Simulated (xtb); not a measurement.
# C5H12 (neopentane) at GFN2-xTB

Wanted: a single-point energy of C5H12 (neopentane). 

The results are computed with xtb 6.7.1 later snapshot.

3 further runs of the same task are left out: 1 that didn't finish, 2 set aside as unsound or not needed.

**What is known from experiment.**

Q: What is its enthalpy of formation?
A: Compiled values for the gas, formed from the elements, are $-133.4$ kJ/mol at $0$ K [1] and $-39.67$ kcal/mol at $298.15$ K [2]. The latter is about $0.5$ kcal/mol less negative than the usual room-temperature value.

Q: How long are the bonds?
A: A reference work gives $1.537$ Å for C–C and $1.114$ Å for C–H in the free molecule [5]. Vibrational averaging makes a measured C–H distance longer than the equilibrium one, typically by one or two hundredths of an ångström.

Q: How strongly is methyl rotation hindered?
A: The compiled barrier to rotation about a C–C bond is $17.6$ kJ/mol [6]. This is an older value, and other determinations differ from it.

Q: What is the activation energy for losing a hydrogen atom to a methyl radical?
A: Arrhenius fits to gas kinetics give $12$ kcal/mol [3], or about $50$ kJ/mol, and $67 \pm 2$ kJ/mol over $404$–$953$ K [4]. Both are effective activation energies, not barrier heights on the potential surface.

Q: Does the attacking radical matter?
A: Yes. For abstraction by $\mathrm{CF_3}$, which also leaves the neopentyl radical, the compiled activation energy is $8.4$ kcal/mol [3], lower than either value for methyl.

Sources

[1] a printed reference work, on standard thermodynamic properties of substances
[2] a printed reference work, on heats and free energies of formation of compounds
[3] a printed reference work, on gas-phase hydrogen abstraction by radicals from silanes
[4] a printed reference work, on Arrhenius parameters of methyl radical hydrogen abstraction
[5] a printed reference work, on fitting interatomic potentials for hydrocarbons
[6] a printed reference work, on rotational constants, vibrational frequencies and rotation barriers of molecules

The runs below aren't set against these values.

## (1) The molecule

C5H12 has 17 atoms, charge 0, and is taken as a singlet. As SMILES, `CC(C)(C)C`. The shape is that of a GFN2-xTB optimisation.

Bond lengths: C1–C2 1.530 Å, C2–C3 1.530 Å, C2–C4 1.530 Å, C2–C5 1.530 Å, C1–H6 1.088 Å, C1–H7 1.088 Å, C1–H8 1.088 Å, C3–H9 1.088 Å, C3–H10 1.088 Å, C3–H11 1.088 Å, C4–H12 1.088 Å, C4–H13 1.088 Å, C4–H14 1.088 Å, C5–H15 1.088 Å, C5–H16 1.088 Å, C5–H17 1.088 Å. Some angles: C1–C2–C3 109.5°, C1–C2–C4 109.5°, C1–C2–C5 109.5°, C3–C2–C4 109.5°, C3–C2–C5 109.4°, C4–C2–C5 109.5°, C2–C1–H6 110.6°, C2–C1–H7 110.6°, C2–C1–H8 110.6°, C2–C3–H9 110.6°.

## (2) A single-point energy at GFN2-xTB

xcontrol

```
$chrg 0
$spin 0
$scc
   maxiterations=12
$end
```

start.xyz

```xyz
17
start
C     -0.376020     0.300640    -1.452710
C      0.000280    -0.000320    -0.000370
C      1.420210     0.500050     0.273260
C     -0.064850    -1.509890     0.241040
C     -0.978590     0.708670     0.938370
H     -0.328610     1.370230    -1.646170
H      0.305100    -0.201150    -2.136860
H     -1.387000    -0.040890    -1.665000
H      1.708710     0.289990     1.301020
H      1.485490     1.574050     0.112390
H      2.131770     0.010970    -0.388580
H      0.196730    -1.744370     1.270710
H      0.627660    -2.032780    -0.415330
H     -1.067650    -1.885590     0.048940
H     -0.730680     0.503830     1.977900
H     -1.996650     0.370930     0.756350
H     -0.945910     1.785630     0.785030
```

The run is started by

```
$ xtb --sp --gfn 2 -I xcontrol -- start.xyz > run.log 2> xtb.err
```

The log of the run:

```text
* xtb version 6.7.1
[...]
          :  # basis functions                  32          :
[...]
          :  # electrons                        32          :
[...]
          :  Hamiltonian                  GFN2-xTB          :
[...]
          :  net charge                          0          :
          :  unpaired electrons                  0          :
[...]
   *** convergence criteria satisfied after 8 iterations ***
[...]
         ::                     SUMMARY                     ::
         :::::::::::::::::::::::::::::::::::::::::::::::::::::
         :: total energy             -16.835613507427 Eh    ::
         :: gradient norm              0.000737665450 Eh/a0 ::
         :: HOMO-LUMO gap             14.075403354040 eV    ::
         ::.................................................::
         :: SCC energy               -17.095497962918 Eh    ::
         :: -> isotropic ES            0.004425697637 Eh    ::
         :: -> anisotropic ES          0.006241086406 Eh    ::
         :: -> anisotropic XC          0.010741090063 Eh    ::
         :: -> dispersion             -0.009457829491 Eh    ::
         :: repulsion energy           0.259884455491 Eh    ::
         :: add. restraining           0.000000000000 Eh    ::
         :: total charge              -0.000000000000 e     ::
         :::::::::::::::::::::::::::::::::::::::::::::::::::::
[...]
        16        2.0000           -0.4231474             -11.5144 (HOMO)
        17                          0.0941142               2.5610 (LUMO)
[...]
     #   Z          covCN         q      C6AA      α(0)
     1   6          3.761    -0.109    22.627     6.781
     2   6          3.898     0.034    19.947     6.349
     3   6          3.761    -0.109    22.628     6.781
     4   6          3.761    -0.109    22.627     6.781
     5   6          3.761    -0.109    22.626     6.781
     6   1          0.925     0.033     2.537     2.491
     7   1          0.925     0.033     2.538     2.491
     8   1          0.925     0.033     2.538     2.491
     9   1          0.925     0.033     2.537     2.491
    10   1          0.925     0.033     2.538     2.491
    11   1          0.925     0.033     2.538     2.491
    12   1          0.925     0.033     2.538     2.491
    13   1          0.925     0.033     2.538     2.491
    14   1          0.925     0.033     2.537     2.491
[...]
     #   Z sym  total        # sym  WBO       # sym  WBO       # sym  WBO
 ---------------------------------------------------------------------------
     1   6      3.997 --     2      0.999     6      0.986     8      0.986
                             7      0.986
     2   6      3.993 --     1      0.999     4      0.999     3      0.999
                             5      0.999
     3   6      3.997 --     2      0.999    11      0.986     9      0.986
                            10      0.986
     4   6      3.997 --     2      0.999    14      0.986    12      0.986
                            13      0.986
     5   6      3.997 --     2      0.999    16      0.986    15      0.986
                            17      0.986
     6   1      0.999 --     1      0.986
     7   1      0.999 --     1      0.986
     8   1      0.999 --     1      0.986
[...]
molecular dipole:
                 x           y           z       tot (Debye)
 q only:        0.000      -0.000      -0.000
   full:       -0.000      -0.000      -0.000       0.001
molecular quadrupole (traceless):
[...]
          | TOTAL ENERGY              -16.835613507427 Eh   |
          | GRADIENT NORM               0.000737665450 Eh/α |
          | HOMO-LUMO GAP              14.075403354040 eV   |
           -------------------------------------------------
[...]
```

Standard error:

```text
normal termination of xtb
```

Run time: 0.026 s. Hardware: 1 thread of Arm Neoverse V1, shared host.

## (3) Results

Level: GFN2-xTB.

```
                      quantity          value
                  total energy   -16.83561 Eh
                 dipole moment         0.00 D
                   HOMO energy      -11.51 eV
                   LUMO energy        2.56 eV
                 HOMO–LUMO gap       14.08 eV
             dispersion energy  -24.83 kJ/mol
mean polarisability (D4 model)     63.4 bohr³
```

What this shows: Mulliken charges run from -0.11 on C3 to +0.03 on C2.
